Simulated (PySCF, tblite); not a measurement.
# SiCl₄: fragmentation of the cation, part 3 of 4

tblite 0.8.0 and PySCF 2.14.0. Atoms count from 0. Earlier steps stand in the parts before.

### Step 26. Single point (SiCl₃+): PBE0-D3(BJ)/6-31G*

Geometry: PBE0-D3(BJ)/def2-SVP.

The job: settings as JSON, then the geometry in Å.

```
{"job": {"kind": "sp", "xc": "PBE0", "basis": "6-31G*", "d3": "d3bj", "grid": 2}, "charge": 1, "multiplicity": 1}
Si     0.300767     0.295388     0.273723
Cl    -0.846895     1.831950    -0.144286
Cl    -0.095731    -0.830738     1.831606
Cl     1.852566    -0.107845    -0.858478
```

Log:

```text
coarse grid: 6496 points
cycle   1  E = -1669.2050022087  dE =  1.018e+00  |g| = 4.973e-01  |ddm| = 2.365e+00
cycle   2  E = -1669.1053231672  dE =  9.968e-02  |g| = 7.892e-01  |ddm| = 1.677e+00
cycle   3  E = -1669.2940784467  dE = -1.888e-01  |g| = 2.054e-02  |ddm| = 9.777e-01
cycle   4  E = -1669.2941907131  dE = -1.123e-04  |g| = 7.096e-03  |ddm| = 4.618e-02
cycle   5  E = -1669.2942045767  dE = -1.386e-05  |g| = 1.013e-03  |ddm| = 1.090e-02
cycle   6  E = -1669.2942048768  dE = -3.001e-07  |g| = 9.174e-05  |ddm| = 1.392e-03
final grid: 47168 points
cycle   7  E = -1669.2461772246  dE = -4.508e-06  |g| = 1.578e-03  |ddm| = 9.124e-03
cycle   8  E = -1669.2461772289  dE = -4.297e-09  |g| = 1.606e-03  |ddm| = 4.324e-03
cycle   9  E = -1669.2461779691  dE = -7.402e-07  |g| = 3.193e-04  |ddm| = 2.336e-03
cycle  10  E = -1669.2461780008  dE = -3.170e-08  |g| = 2.637e-05  |ddm| = 4.265e-04
cycle  11  E = -1669.2461780010  dE = -1.824e-10  |g| = 4.394e-06  |ddm| = 2.723e-05
converged SCF energy = -1669.2461780010
```

It took 0.94 s on 1 thread of Arm Neoverse V2, shared host.

### Step 27. Single point (Cl radical): PBE0-D3(BJ)/6-31G*

Geometry: atom.

The job: settings as JSON, then the geometry in Å.

```
{"job": {"kind": "sp", "xc": "PBE0", "basis": "6-31G*", "d3": "d3bj", "grid": 2}, "charge": 0, "multiplicity": 2}
Cl     0.000000     0.000000     0.000000
```

Log:

```text
coarse grid: 1624 points
cycle   1  E = -459.9737128212  dE = -7.546e-02  |g| = 5.507e-02  |ddm| = 7.370e-01
cycle   2  E = -459.9758712015  dE = -2.158e-03  |g| = 1.091e-02  |ddm| = 7.136e-02
cycle   3  E = -459.9759483276  dE = -7.713e-05  |g| = 4.861e-03  |ddm| = 2.387e-02
cycle   4  E = -459.9759637162  dE = -1.539e-05  |g| = 4.099e-04  |ddm| = 8.842e-03
cycle   5  E = -459.9759638475  dE = -1.314e-07  |g| = 2.338e-05  |ddm| = 8.142e-04
final grid: 11752 points
cycle   6  E = -459.9650042363  dE = -1.268e-06  |g| = 7.429e-04  |ddm| = 3.702e-03
cycle   7  E = -459.9650044934  dE = -2.571e-07  |g| = 4.248e-04  |ddm| = 2.005e-03
cycle   8  E = -459.9650046087  dE = -1.153e-07  |g| = 1.373e-05  |ddm| = 7.164e-04
cycle   9  E = -459.9650046090  dE = -2.903e-10  |g| = 1.256e-06  |ddm| = 5.008e-05
converged SCF energy = -459.9650046090
```

Wall time 0.1 s (1 thread of Arm Neoverse V2, shared host).

### Step 28. Single point (SiCl2+ (doublet)): PBE0-D3(BJ)/6-31G*

Geometry: PBE0-D3(BJ)/def2-SVP.

The job: settings as JSON, then the geometry in Å.

```
{"job": {"kind": "sp", "xc": "PBE0", "basis": "6-31G*", "d3": "d3bj", "grid": 2}, "charge": 1, "multiplicity": 2}
Si     0.305487     0.278805     0.255888
Cl    -0.118001    -0.838913     1.836722
Cl     1.893192    -0.088481    -0.871464
```

Log:

```text
coarse grid: 4872 points
cycle   1  E = -1209.0808171256  dE =  7.411e-01  |g| = 3.006e-01  |ddm| = 1.517e+00
cycle   2  E = -1208.9770877285  dE =  1.037e-01  |g| = 5.148e-01  |ddm| = 1.181e+00
cycle   3  E = -1209.1574783060  dE = -1.804e-01  |g| = 2.913e-02  |ddm| = 6.672e-01
cycle   4  E = -1209.1580306833  dE = -5.524e-04  |g| = 1.031e-02  |ddm| = 6.131e-02
cycle   5  E = -1209.1581124672  dE = -8.178e-05  |g| = 2.115e-03  |ddm| = 1.898e-02
cycle   6  E = -1209.1581187334  dE = -6.266e-06  |g| = 4.898e-04  |ddm| = 6.965e-03
final grid: 35424 points
cycle   7  E = -1209.1209681113  dE = -3.164e-06  |g| = 1.375e-03  |ddm| = 5.689e-03
cycle   8  E = -1209.1209670776  dE =  1.034e-06  |g| = 1.906e-03  |ddm| = 4.345e-03
cycle   9  E = -1209.1209695024  dE = -2.425e-06  |g| = 1.436e-04  |ddm| = 2.580e-03
cycle  10  E = -1209.1209695218  dE = -1.939e-08  |g| = 5.404e-05  |ddm| = 2.759e-04
cycle  11  E = -1209.1209695272  dE = -5.406e-09  |g| = 1.236e-05  |ddm| = 1.990e-04
converged SCF energy = -1209.1209695272
```

Wall time 0.82 s (1 thread of Arm Neoverse V2, shared host).

### Step 29. Fragmentation of the cation: PBE0-D3(BJ)/6-31G*

This step combines the energies above: geometries from PBE0-D3(BJ)/def2-SVP, zero-point and thermal terms from GFN2-xTB.

The job: settings as JSON, then the geometry in Å.

```
{"job": {"kind": "ms", "cap": 8, "geom": {"xc": "PBE0", "basis": "def2-SVP", "d3": "d3bj", "grid": 1}, "level": {"xc": "PBE0", "basis": "6-31G*", "d3": "d3bj"}}, "charge": 0, "multiplicity": 1}
Cl    -1.169699    -1.172372    -1.180808
Si     0.003982     0.001285    -0.006674
Cl    -0.715782     1.903004    -0.014318
Cl    -0.003891    -0.718304     1.895162
Cl     1.905857    -0.006789    -0.726117
```

Output (the driver's rows laid out field by field):

```text
fragmentation thresholds of the radical cation, PBE0-D3(BJ)/6-31G* // PBE0-D3(BJ)/def2-SVP

row 1
  mz                      133
  route                   bond cut
  ion                     formula Cl3Si, charge 1, multiplicity 1, smiles Cl[Si](Cl)=[Cl+], kept yes, pieces 1, point_group D3h
  lost                    formula Cl, charge 0, multiplicity 2, smiles [Cl], kept yes, pieces 1
  threshold_ev            12.7474
  electronic_ev           12.7662
  enthalpy                1231.18

row 2
  mz                      98
  route                   bond cut
  ion                     formula Cl2Si, charge 1, multiplicity 2, smiles Cl[Si]=[Cl+], kept yes, pieces 1, point_group C2v
  lost                    formula Cl, charge 0, multiplicity 2, smiles [Cl], kept yes, pieces 1; formula Cl, charge 0, multiplicity 2, smiles [Cl], kept yes, pieces 1
  from_mz                 133
  threshold_ev            17.0457
  electronic_ev           17.1256
  enthalpy                1648.52
```

Wall time 16 s (1 thread of Arm Neoverse V2, shared host).

From this job:

```
            quantity     value
 vertical ionisation  11.67 eV
adiabatic ionisation  11.46 eV
```

Thresholds above the neutral molecule, for the routes that were computed (an m/z can be reached lower by another route):

```
m/z               ion         lost     route     eV
133  Cl[Si](Cl)=[Cl+]         [Cl]  bond cut  12.75
 98      Cl[Si]=[Cl+]  [Cl] + [Cl]  bond cut  17.05
```

### Step 30. Single point (SiCl₄): M06-2X/def2-TZVP

Geometry: PBE0-D3(BJ)/def2-SVP.

The job: settings as JSON, then the geometry in Å.

```
{"job": {"kind": "sp", "xc": "M06-2X", "basis": "def2-TZVP", "grid": 3}, "charge": 0, "multiplicity": 1}
Cl    -1.169699    -1.172372    -1.180808
Si     0.003982     0.001285    -0.006674
Cl    -0.715782     1.903004    -0.014318
Cl    -0.003891    -0.718304     1.895162
Cl     1.905857    -0.006789    -0.726117
```

Log:

```text
coarse grid: 31680 points
cycle   1  E = -2130.4278557574  dE =  6.785e-01  |g| = 4.932e-01  |ddm| = 2.115e+00
cycle   2  E = -2130.4015594778  dE =  2.630e-02  |g| = 6.175e-01  |ddm| = 8.983e-01
cycle   3  E = -2130.4943279638  dE = -9.277e-02  |g| = 3.510e-02  |ddm| = 4.744e-01
cycle   4  E = -2130.4945674464  dE = -2.395e-04  |g| = 1.036e-02  |ddm| = 3.067e-02
cycle   5  E = -2130.4945931667  dE = -2.572e-05  |g| = 2.725e-03  |ddm| = 1.187e-02
cycle   6  E = -2130.4945951014  dE = -1.935e-06  |g| = 3.795e-04  |ddm| = 2.674e-03
final grid: 94704 points
cycle   7  E = -2130.4974317840  dE = -1.593e-05  |g| = 4.555e-03  |ddm| = 2.264e-02
cycle   8  E = -2130.4974330148  dE = -1.231e-06  |g| = 2.947e-03  |ddm| = 4.854e-03
cycle   9  E = -2130.4974342824  dE = -1.268e-06  |g| = 6.008e-04  |ddm| = 2.471e-03
cycle  10  E = -2130.4974343727  dE = -9.028e-08  |g| = 6.016e-05  |ddm| = 4.595e-04
cycle  11  E = -2130.4974343737  dE = -1.030e-09  |g| = 1.518e-05  |ddm| = 6.744e-05
converged SCF energy = -2130.4974343737
```

Wall time 10 s (1 thread of Arm Neoverse V2, shared host); peak memory 0.61 GiB.

### Step 31. Single point (SiCl₄+ (doublet)): M06-2X/def2-TZVP

Geometry: PBE0-D3(BJ)/def2-SVP, that of another charge or spin state.

The job: settings as JSON, then the geometry in Å.

```
{"job": {"kind": "sp", "xc": "M06-2X", "basis": "def2-TZVP", "grid": 3}, "charge": 1, "multiplicity": 2}
Cl    -1.169699    -1.172372    -1.180808
Si     0.003982     0.001285    -0.006674
Cl    -0.715782     1.903004    -0.014318
Cl    -0.003891    -0.718304     1.895162
Cl     1.905857    -0.006789    -0.726117
```

Log:

```text
final grid: 94704 points
cycle   1  E = -2130.0458960086  dE = -1.492e-02  |g| = 1.450e-01  |ddm| = 3.767e-01
cycle   2  E = -2130.0480522466  dE = -2.156e-03  |g| = 1.283e-01  |ddm| = 2.405e-01
cycle   3  E = -2130.0555554348  dE = -7.503e-03  |g| = 2.115e-02  |ddm| = 1.122e-01
cycle   4  E = -2130.0557564200  dE = -2.010e-04  |g| = 5.825e-03  |ddm| = 2.108e-02
cycle   5  E = -2130.0557825945  dE = -2.617e-05  |g| = 2.873e-03  |ddm| = 7.837e-03
cycle   6  E = -2130.0557941525  dE = -1.156e-05  |g| = 1.271e-03  |ddm| = 5.346e-03
cycle   7  E = -2130.0557979800  dE = -3.828e-06  |g| = 5.852e-04  |ddm| = 2.852e-03
cycle   8  E = -2130.0558004915  dE = -2.511e-06  |g| = 4.451e-04  |ddm| = 2.782e-03
cycle   9  E = -2130.0558027205  dE = -2.229e-06  |g| = 2.710e-04  |ddm| = 3.811e-03
cycle  10  E = -2130.0558034708  dE = -7.503e-07  |g| = 2.327e-04  |ddm| = 2.411e-03
cycle  11  E = -2130.0558036764  dE = -2.056e-07  |g| = 1.622e-04  |ddm| = 9.648e-04
...
cycle  41  E = -2130.0557938694  dE = -4.411e-07  |g| = 7.116e-04  |ddm| = 1.329e-02
cycle  42  E = -2130.0557938068  dE =  6.261e-08  |g| = 8.080e-04  |ddm| = 1.733e-03
cycle  43  E = -2130.0557940942  dE = -2.874e-07  |g| = 5.728e-04  |ddm| = 8.226e-04
cycle  44  E = -2130.0557943281  dE = -2.339e-07  |g| = 2.647e-04  |ddm| = 7.817e-04
cycle  45  E = -2130.0557942555  dE =  7.266e-08  |g| = 2.885e-04  |ddm| = 2.064e-03
cycle  46  E = -2130.0557942986  dE = -4.315e-08  |g| = 7.503e-05  |ddm| = 1.583e-03
cycle  47  E = -2130.0557941951  dE =  1.035e-07  |g| = 3.010e-05  |ddm| = 5.061e-03
cycle  48  E = -2130.0557940506  dE =  1.445e-07  |g| = 6.105e-05  |ddm| = 7.984e-03
cycle  49  E = -2130.0557939306  dE =  1.200e-07  |g| = 8.634e-05  |ddm| = 9.860e-03
cycle  50  E = -2130.0557939283  dE =  2.377e-09  |g| = 2.867e-05  |ddm| = 2.186e-03
converged SCF energy = -2130.0557939283
```

It took 97 s on 1 thread of Arm Neoverse V2, shared host; peak memory 0.65 GiB.

### Step 32. Single point (SiCl₄): M06-2X/def2-TZVP

Geometry: PBE0-D3(BJ)/def2-SVP, that of another charge or spin state.

The job: settings as JSON, then the geometry in Å.

```
{"job": {"kind": "sp", "xc": "M06-2X", "basis": "def2-TZVP", "grid": 3}, "charge": 0, "multiplicity": 1}
Cl    -1.653954    -0.844373    -0.530003
Si     0.120871     0.196871    -0.081040
Cl    -0.202189     1.927734     0.822333
Cl     0.319166    -1.412117     1.267947
Cl     1.451032     0.144597    -1.545550
```

Log:

```text
coarse grid: 31680 points
cycle   1  E = -2130.3746926380  dE =  7.442e-01  |g| = 5.269e-01  |ddm| = 2.143e+00
cycle   2  E = -2130.3405309643  dE =  3.416e-02  |g| = 6.801e-01  |ddm| = 1.012e+00
cycle   3  E = -2130.4544265319  dE = -1.139e-01  |g| = 3.864e-02  |ddm| = 5.335e-01
cycle   4  E = -2130.4547096437  dE = -2.831e-04  |g| = 1.447e-02  |ddm| = 3.916e-02
cycle   5  E = -2130.4547598977  dE = -5.025e-05  |g| = 4.170e-03  |ddm| = 1.612e-02
cycle   6  E = -2130.4547641822  dE = -4.284e-06  |g| = 1.098e-03  |ddm| = 4.337e-03
final grid: 94704 points
cycle   7  E = -2130.4581240470  dE = -1.778e-05  |g| = 4.952e-03  |ddm| = 2.117e-02
cycle   8  E = -2130.4581257156  dE = -1.669e-06  |g| = 3.173e-03  |ddm| = 5.643e-03
cycle   9  E = -2130.4581271821  dE = -1.466e-06  |g| = 5.883e-04  |ddm| = 2.669e-03
cycle  10  E = -2130.4581272682  dE = -8.614e-08  |g| = 9.113e-05  |ddm| = 4.817e-04
cycle  11  E = -2130.4581272707  dE = -2.490e-09  |g| = 2.563e-05  |ddm| = 9.878e-05
converged SCF energy = -2130.4581272707
```

Wall time 10 s (1 thread of Arm Neoverse V2, shared host); peak memory 0.62 GiB.

### Step 33. Single point (SiCl4+ (doublet), Cl[Si](Cl)(Cl)[Cl+]): M06-2X/def2-TZVP

Geometry: PBE0-D3(BJ)/def2-SVP.

The job: settings as JSON, then the geometry in Å.

```
{"job": {"kind": "sp", "xc": "M06-2X", "basis": "def2-TZVP", "grid": 3}, "charge": 1, "multiplicity": 2}
Cl    -1.653954    -0.844373    -0.530003
Si     0.120871     0.196871    -0.081040
Cl    -0.202189     1.927734     0.822333
Cl     0.319166    -1.412117     1.267947
Cl     1.451032     0.144597    -1.545550
```

Log:

```text
final grid: 94704 points
cycle   1  E = -2130.0558101544  dE = -2.661e-02  |g| = 2.033e-01  |ddm| = 5.022e-01
cycle   2  E = -2130.0616902945  dE = -5.880e-03  |g| = 1.735e-01  |ddm| = 3.331e-01
cycle   3  E = -2130.0749098643  dE = -1.322e-02  |g| = 2.188e-02  |ddm| = 1.444e-01
cycle   4  E = -2130.0751137035  dE = -2.038e-04  |g| = 5.621e-03  |ddm| = 2.026e-02
cycle   5  E = -2130.0751346843  dE = -2.098e-05  |g| = 1.539e-03  |ddm| = 5.886e-03
cycle   6  E = -2130.0751379241  dE = -3.240e-06  |g| = 4.730e-04  |ddm| = 2.779e-03
cycle   7  E = -2130.0751387044  dE = -7.804e-07  |g| = 2.181e-04  |ddm| = 1.484e-03
cycle   8  E = -2130.0751389346  dE = -2.301e-07  |g| = 1.535e-04  |ddm| = 8.845e-04
cycle   9  E = -2130.0751389999  dE = -6.535e-08  |g| = 7.421e-05  |ddm| = 4.664e-04
cycle  10  E = -2130.0751390183  dE = -1.839e-08  |g| = 2.517e-05  |ddm| = 2.911e-04
cycle  11  E = -2130.0751390200  dE = -1.648e-09  |g| = 1.230e-05  |ddm| = 8.040e-05
converged SCF energy = -2130.0751390200
```

It took 23 s on 1 thread of Arm Neoverse V2, shared host; peak memory 0.65 GiB.

### Step 34. Single point (SiCl₃+): M06-2X/def2-TZVP

Geometry: PBE0-D3(BJ)/def2-SVP.

The job: settings as JSON, then the geometry in Å.

```
{"job": {"kind": "sp", "xc": "M06-2X", "basis": "def2-TZVP", "grid": 3}, "charge": 1, "multiplicity": 1}
Si     0.300767     0.295388     0.273723
Cl    -0.846895     1.831950    -0.144286
Cl    -0.095731    -0.830738     1.831606
Cl     1.852566    -0.107845    -0.858478
```

Log:

```text
coarse grid: 25360 points
cycle   1  E = -1669.8004191586  dE =  1.027e+00  |g| = 5.435e-01  |ddm| = 2.012e+00
cycle   2  E = -1669.7626658828  dE =  3.775e-02  |g| = 7.211e-01  |ddm| = 1.167e+00
cycle   3  E = -1669.8965094592  dE = -1.338e-01  |g| = 4.370e-02  |ddm| = 5.889e-01
cycle   4  E = -1669.8967737046  dE = -2.642e-04  |g| = 9.933e-03  |ddm| = 5.588e-02
cycle   5  E = -1669.8967926092  dE = -1.890e-05  |g| = 2.377e-03  |ddm| = 1.132e-02
cycle   6  E = -1669.8967940876  dE = -1.478e-06  |g| = 5.733e-04  |ddm| = 2.926e-03
final grid: 75824 points
cycle   7  E = -1669.8990049943  dE = -1.366e-05  |g| = 4.230e-03  |ddm| = 1.866e-02
cycle   8  E = -1669.8990058673  dE = -8.729e-07  |g| = 2.880e-03  |ddm| = 4.620e-03
cycle   9  E = -1669.8990071811  dE = -1.314e-06  |g| = 6.438e-04  |ddm| = 2.585e-03
cycle  10  E = -1669.8990072869  dE = -1.058e-07  |g| = 5.270e-05  |ddm| = 5.141e-04
cycle  11  E = -1669.8990072878  dE = -8.868e-10  |g| = 1.537e-05  |ddm| = 5.411e-05
converged SCF energy = -1669.8990072878
```

It took 5.5 s on 1 thread of Arm Neoverse V2, shared host; peak memory 0.56 GiB.

### Step 35. Single point (Cl radical): M06-2X/def2-TZVP

Geometry: atom.

The job: settings as JSON, then the geometry in Å.

```
{"job": {"kind": "sp", "xc": "M06-2X", "basis": "def2-TZVP", "grid": 3}, "charge": 0, "multiplicity": 2}
Cl     0.000000     0.000000     0.000000
```

Log:

```text
coarse grid: 6320 points
cycle   1  E = -460.1278826204  dE = -1.153e-01  |g| = 8.962e-02  |ddm| = 5.193e-01
cycle   2  E = -460.1311619291  dE = -3.279e-03  |g| = 1.880e-02  |ddm| = 6.051e-02
cycle   3  E = -460.1313131066  dE = -1.512e-04  |g| = 6.861e-03  |ddm| = 2.230e-02
cycle   4  E = -460.1313314889  dE = -1.838e-05  |g| = 1.393e-03  |ddm| = 6.132e-03
cycle   5  E = -460.1313326888  dE = -1.200e-06  |g| = 9.013e-05  |ddm| = 2.099e-03
final grid: 18880 points
cycle   6  E = -460.1326119922  dE = -2.189e-06  |g| = 1.070e-03  |ddm| = 3.490e-03
cycle   7  E = -460.1326121976  dE = -2.054e-07  |g| = 5.509e-04  |ddm| = 1.179e-03
cycle   8  E = -460.1326122688  dE = -7.121e-08  |g| = 1.011e-05  |ddm| = 4.321e-04
cycle   9  E = -460.1326122689  dE = -6.298e-11  |g| = 1.067e-06  |ddm| = 1.290e-05
converged SCF energy = -460.1326122689
```

It took 0.39 s on 1 thread of Arm Neoverse V2, shared host.

### Step 36. Single point (SiCl₂+ (doublet)): M06-2X/def2-TZVP

Geometry: PBE0-D3(BJ)/def2-SVP.

The job: settings as JSON, then the geometry in Å.

```
{"job": {"kind": "sp", "xc": "M06-2X", "basis": "def2-TZVP", "grid": 3}, "charge": 1, "multiplicity": 2}
Si     0.305487     0.278805     0.255888
Cl    -0.118001    -0.838913     1.836722
Cl     1.893192    -0.088481    -0.871464
```

Log:

```text
coarse grid: 19048 points
cycle   1  E = -1209.5162243941  dE =  7.263e-01  |g| = 3.255e-01  |ddm| = 1.305e+00
cycle   2  E = -1209.5050516256  dE =  1.117e-02  |g| = 4.064e-01  |ddm| = 8.930e-01
cycle   3  E = -1209.5970648973  dE = -9.201e-02  |g| = 3.757e-02  |ddm| = 3.640e-01
cycle   4  E = -1209.5977299307  dE = -6.650e-04  |g| = 1.075e-02  |ddm| = 6.566e-02
cycle   5  E = -1209.5978601135  dE = -1.302e-04  |g| = 4.024e-03  |ddm| = 2.613e-02
cycle   6  E = -1209.5978872016  dE = -2.709e-05  |g| = 1.457e-03  |ddm| = 1.134e-02
cycle   7  E = -1209.5978918870  dE = -4.685e-06  |g| = 5.311e-04  |ddm| = 4.132e-03
final grid: 56944 points
cycle   8  E = -1209.5993199525  dE = -8.340e-06  |g| = 2.624e-03  |ddm| = 1.009e-02
cycle   9  E = -1209.5993199491  dE =  3.339e-09  |g| = 2.235e-03  |ddm| = 3.291e-03
cycle  10  E = -1209.5993220842  dE = -2.135e-06  |g| = 3.680e-04  |ddm| = 2.062e-03
cycle  11  E = -1209.5993221583  dE = -7.413e-08  |g| = 4.879e-05  |ddm| = 2.976e-04
cycle  12  E = -1209.5993221633  dE = -4.978e-09  |g| = 2.303e-05  |ddm| = 1.013e-04
converged SCF energy = -1209.5993221633
```

It took 5.3 s on 1 thread of Arm Neoverse V2, shared host.

### Step 37. Fragmentation of the cation: M06-2X/def2-TZVP

This step combines the energies above: geometries from PBE0-D3(BJ)/def2-SVP, zero-point and thermal terms from GFN2-xTB.

The job: settings as JSON, then the geometry in Å.

```
{"job": {"kind": "ms", "cap": 8, "geom": {"xc": "PBE0", "basis": "def2-SVP", "d3": "d3bj", "grid": 1}, "level": {"xc": "M06-2X", "basis": "def2-TZVP", "grid": 3}}, "charge": 0, "multiplicity": 1}
Cl    -1.169699    -1.172372    -1.180808
Si     0.003982     0.001285    -0.006674
Cl    -0.715782     1.903004    -0.014318
Cl    -0.003891    -0.718304     1.895162
Cl     1.905857    -0.006789    -0.726117
```

Output (the driver's rows laid out field by field):

```text
fragmentation thresholds of the radical cation, M06-2X/def2-TZVP // PBE0-D3(BJ)/def2-SVP

row 1
  mz                      133
  route                   bond cut
  ion                     formula Cl3Si, charge 1, multiplicity 1, smiles Cl[Si](Cl)=[Cl+], kept yes, pieces 1, point_group D3h
  lost                    formula Cl, charge 0, multiplicity 2, smiles [Cl], kept yes, pieces 1
  threshold_ev            12.6567
  electronic_ev           12.6755
  enthalpy                1222.42

row 2
  mz                      98
  route                   bond cut
  ion                     formula Cl2Si, charge 1, multiplicity 2, smiles Cl[Si]=[Cl+], kept yes, pieces 1, point_group C2v
  lost                    formula Cl, charge 0, multiplicity 2, smiles [Cl], kept yes, pieces 1; formula Cl, charge 0, multiplicity 2, smiles [Cl], kept yes, pieces 1
  from_mz                 133
  threshold_ev            17.1419
  electronic_ev           17.2218
  enthalpy                1657.8
```

Wall time 2.5 min (1 thread of Arm Neoverse V2, shared host).

In short:

```
            quantity     value
 vertical ionisation  12.02 eV
adiabatic ionisation  11.45 eV
```

Thresholds above the neutral molecule, for the routes that were computed (an m/z can be reached lower by another route):

```
m/z               ion         lost     route     eV
133  Cl[Si](Cl)=[Cl+]         [Cl]  bond cut  12.66
 98      Cl[Si]=[Cl+]  [Cl] + [Cl]  bond cut  17.14
```

### Step 38. Single point (SiCl4): PBE0-D3(BJ)/6-31G

Geometry: PBE0-D3(BJ)/def2-SVP.

The job: settings as JSON, then the geometry in Å.

```
{"job": {"kind": "sp", "xc": "PBE0", "basis": "6-31G", "d3": "d3bj", "grid": 2}, "charge": 0, "multiplicity": 1}
Cl    -1.169699    -1.172372    -1.180808
Si     0.003982     0.001285    -0.006674
Cl    -0.715782     1.903004    -0.014318
Cl    -0.003891    -0.718304     1.895162
Cl     1.905857    -0.006789    -0.726117
```

Log:

```text
coarse grid: 8120 points
cycle   1  E = -2129.4656191896  dE =  8.870e-01  |g| = 5.282e-01  |ddm| = 2.551e+00
cycle   2  E = -2129.4407683845  dE =  2.485e-02  |g| = 6.257e-01  |ddm| = 2.299e+00
cycle   3  E = -2129.5846227817  dE = -1.439e-01  |g| = 6.251e-03  |ddm| = 1.208e+00
cycle   4  E = -2129.5846391560  dE = -1.637e-05  |g| = 2.293e-03  |ddm| = 2.049e-02
cycle   5  E = -2129.5846409827  dE = -1.827e-06  |g| = 1.123e-04  |ddm| = 4.684e-03
final grid: 58912 points
cycle   6  E = -2129.5252876044  dE = -5.181e-06  |g| = 1.921e-03  |ddm| = 1.305e-02
cycle   7  E = -2129.5252881936  dE = -5.892e-07  |g| = 1.354e-03  |ddm| = 5.427e-03
cycle   8  E = -2129.5252887215  dE = -5.280e-07  |g| = 2.032e-04  |ddm| = 2.423e-03
cycle   9  E = -2129.5252887381  dE = -1.662e-08  |g| = 1.191e-05  |ddm| = 4.424e-04
cycle  10  E = -2129.5252887382  dE = -6.185e-11  |g| = 2.819e-06  |ddm| = 2.892e-05
converged SCF energy = -2129.5252887382
```

Run time: 1.1 s. Hardware: 1 thread of Arm Neoverse V2, shared host.

(Part 3 of 4 ends here.)
